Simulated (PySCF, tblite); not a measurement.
# KCl (KCl): infrared bands, NMR shifts and spin-spin couplings

What infrared bands, NMR shifts and spin-spin couplings should KCl (KCl) (`[Cl][K]`) show?

Computed with tblite 0.8.0 and PySCF 2.14.0, with density-fitted response routines of our own, on a single molecule in the gas phase. Atoms are numbered from 0 throughout.

## (1) Starting geometry

2 atoms, charge 0, multiplicity 1; geometry from: GFN2-xTB.

Bonds of the start (Å): Cl0–K1 2.58.

## (2) Vibrational analysis with GFN2-xTB

Job settings and geometry (Å):

```
{"job": {"kind": "ir", "xc": "GFN2-xTB", "basis": "xTB"}, "charge": 0, "multiplicity": 1}
Cl     1.290756    -0.002854    -0.002887
K     -1.287999     0.004122    -0.011262
```

**Question.** This job is followed by: GIAO PBE0/pcSseg-1 NMR shielding, non-relativistic, gas phase; B3LYP/pcJ-1 K:pcSseg-1 indirect spin-spin coupling, non-relativistic, gas phase. What will the session give for the following? strongest single infrared mode (GFN2-xTB); zero-point energy (GFN2-xTB); 35Cl shifts against HCl (PBE0/pcSseg-1); shieldings of K (PBE0/pcSseg-1); property runs in this session.

The runs gave:

| quantity | value |
| --- | --- |
| strongest single infrared mode (GFN2-xTB) | 214 cm⁻¹, 11 km/mol |
| zero-point energy (GFN2-xTB) | 0.3 kcal/mol |
| 35Cl shifts against HCl (PBE0/pcSseg-1) | 21 ppm |
| shieldings of K (PBE0/pcSseg-1) | K1 1227.0 ppm |
| property runs in this session | 2, of which 1 failed and 0 gave unsound results |

What this shows: The one mode is real. Unscaled tight-binding wavenumbers are off by several per cent, some by more. Its intensities can rank the bands wrongly. At PBE0/pcSseg-1: The widest tensor belongs to Cl0: span 336 ppm, with a paramagnetic part of -221 ppm.

**Sources of the measured values.**

The values below come from reference works and describe the KCl monomer, not the dimer that also occurs in the vapour, nor the solid.

Thermochemistry gives the enthalpy of formation from the elements as −214.7 ± 0.4 kJ/mol at 298 K and −212.9 ± 0.4 kJ/mol at 0 K [2]. An older compilation has −215.9 kJ/mol [1]. For the bond energy, compiled thermochemical data give 101.5 kcal/mol at 298 K, for dissociation into gaseous K and Cl atoms [4]. The same figure appears elsewhere [5], beside an experimental bond energy of 101.7 kcal/mol [6]. To turn the 298 K value into a static well depth, one subtracts roughly 0.6 kcal/mol of thermal enthalpy and adds roughly 0.4 kcal/mol of zero-point energy, and a calculation without spin-orbit coupling gives a depth greater by a further 0.8 kcal/mol or so, because it misses the lowering of the chlorine atom's ground level.

Measurements of molecular geometry give an equilibrium distance of 266.7 pm for K³⁵Cl [7], also quoted as 0.267 nm [8].

Vibrational measurements place the stretch of K³⁵Cl at 279.8 cm⁻¹, labelled a fundamental [7]. The number is probably the harmonic constant instead, and is best compared with a computed harmonic wavenumber.

Measurements of the electric dipole moment give 34.28 × 10⁻³⁰ C m for K³⁵Cl [7]; other entries are 10.27 D [9] and 10.3 D [10]. Converted to the same unit, the three agree to about 0.01 D once rounding is allowed for.

Nuclear quadrupole coupling at ³⁵Cl has a magnitude of only 0.04 MHz [11], an old value given to one figure. It is tiny beside the coupling of covalently bound chlorine, as expected for a nearly spherical chloride ion.

Ionisation and electron-attachment energetics give a first ionisation energy of 8.0 ± 0.4 eV, marked as less certain [2], and an electron affinity of 0.582 ± 0.01 eV [3]. The former is thus much the looser constraint on a calculation.

Sources

[1] a printed reference work, on thermodynamic formation data of inorganic substances
[2] a printed reference work, on gas-phase ionization energies and ion thermochemistry of chlorine compounds
[3] a printed reference work, on electron affinities of molecules and radicals
[4] a printed reference work, on bond dissociation energies of gaseous molecules
[5] a printed reference work, on lone pairs, electronegativity and diatomic bond energies
[6] a printed reference work, on polar covalence and bond energies of gaseous halides
[7] a printed reference work, on ionic bonding in gas-phase alkali halide molecules
[8] a printed reference work, on ionic bonding in diatomic molecules
[9] a printed reference work, on bond lengths and dipole moments of small molecules
[10] a printed reference work, on intermolecular forces, dipole moments and molecular polarizabilities
[11] a printed reference work, on nuclear quadrupole coupling in diatomic halides
